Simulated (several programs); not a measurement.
**CdF₂ (fluorite) from semi-empirical methods to plane-wave DFT**

Measured values to be reproduced:
- volume: 13.05 Å³ an atom (from the lattice constants; cubic lattice constant; a printed reference work on crystal structures of fluorite and antifluorite compounds)

CdF₂ built on the fluorite prototype, relaxed with r2SCAN in the unnamed code, was computed with several methods. The symmetry is Fm-3m (No. 225, cubic); conventional cell a = 5.388 Å, 13.04 Å³ an atom. Cd has 8 F at 2.33 Å; F has 4 Cd at 2.33 Å. No spin polarisation and no zero-point or thermal motion.

```cif
data_structure
_symmetry_space_group_name_H-M 'Fm-3m'
_symmetry_Int_Tables_number 225
_cell_length_a 5.3884
_cell_length_b 5.3884
_cell_length_c 5.3884
_cell_angle_alpha 90.000
_cell_angle_beta 90.000
_cell_angle_gamma 90.000
_cell_volume 156.45
loop_
_atom_site_label
_atom_site_type_symbol
_atom_site_symmetry_multiplicity
_atom_site_Wyckoff_symbol
_atom_site_fract_x
_atom_site_fract_y
_atom_site_fract_z
_atom_site_occupancy
Cd1 Cd 4 a 0.00000 0.00000 0.00000 1
F1 F 8 c 0.25000 0.75000 0.75000 1
```

Gaps and times are for a single point on this cell; volume and bulk modulus come from each method's own relaxation or energy curve at fixed shape. Times are rough, from shared hosts (Arm Neoverse N1; Arm Neoverse V1). A dagger marks a closed or tiny gap in a crystal that DFT finds insulating: a failure of the method or a wrong SCF state. A star marks a curve whose lowest point is an end point. PM6 (MOPAC), PM7 (MOPAC), GFN1-xTB (tblite), GFN2-xTB (tblite) treat a cluster of cells at its zone centre, which samples few k points: where these miss a band edge, the gap comes out too large for that reason alone. Gaps from k meshes are read at a limited set of points (mesh, symmetry points, PBE's band edges), so each method's own least gap may be somewhat smaller. xTB and the PM methods were fitted mostly to molecules, and can miss a solid's gap by electronvolts. Minimal bases can be far off for gaps. Times of the plane-wave ladder aren't listed, since it ran on unlike processors and cards. GLLB-SC's gap includes the derivative discontinuity. d marks a direct gap, i an indirect one (no mark: not told apart), a dash a value that wasn't computed or didn't pass its checks.

| method | kind | gap (eV) | own volume (Å³/atom) | bulk modulus (GPa) | atoms computed | processor time |
| --- | --- | --- | --- | --- | --- | --- |
| light PBE (260 eV and a coarse mesh) | light plane-wave | 3.20 i | – | – | 3 | 0.78 s |
| PBE | semilocal | 3.10 i | 13.72 | 93 | 3 | – |
| PM7 (MOPAC) | semi-empirical | 9.47 | – | – | cluster | – |
| GFN1-xTB (tblite) | tight binding | 0.00† | – | – | cluster | – |
| r2SCAN | semilocal | 3.79 i | 13.04 | 113 | 3 | – |
| GFN2-xTB (tblite) | tight binding | 4.41 | – | – | cluster | – |
| PBE/single zeta (GPAW) | small basis | 2.56 i | – | – | 3 | – |
| PBE/SZV (CP2K) | small basis | 2.63 i | 14.35* | 92* | 3 | – |
| GLLB-SC (GPAW) | model potential | 6.17 | – | – | 3 | – |
| PBE+SOC | semilocal | 3.10 i | – | – | 3 | – |
| PBE/DZVP (CP2K) | small basis | 3.04 i | 13.94 | 91 | 3 | – |
| PM6 (MOPAC) | semi-empirical | 3.02 | – | – | cluster | – |
| PBE0 | hybrid | 5.96 i | – | – | 3 | – |
| HSE06 | hybrid | 5.21 i | – | – | 3 | – |

Against HSE06 (5.21 eV) and with closed or daggered gaps left aside, the nearest gap at the points sampled is that of PBE0 (+0.75 eV) and the farthest that of PM7 (MOPAC) (+4.26 eV). HSE06 is only a yardstick of convenience: for gaps this wide it usually falls short of measured ones, so a larger value can be the better one.

Volumes against r2SCAN's: PBE +5.2 %, PBE/DZVP (CP2K) +6.9 %.

Comparison with experiment:
- Volume, measured 13.05 Å³ an atom: PBE +5.2 %, r2SCAN -0.1 %, PBE/DZVP (CP2K) +6.9 %.
The calculations are for a static lattice; samples hold vibrations, temperature and, in optical gaps, excitons. A measured value is shown where most reports agree with it, and only for the quantities listed.

Only the rows marked +SOC include spin-orbit coupling.
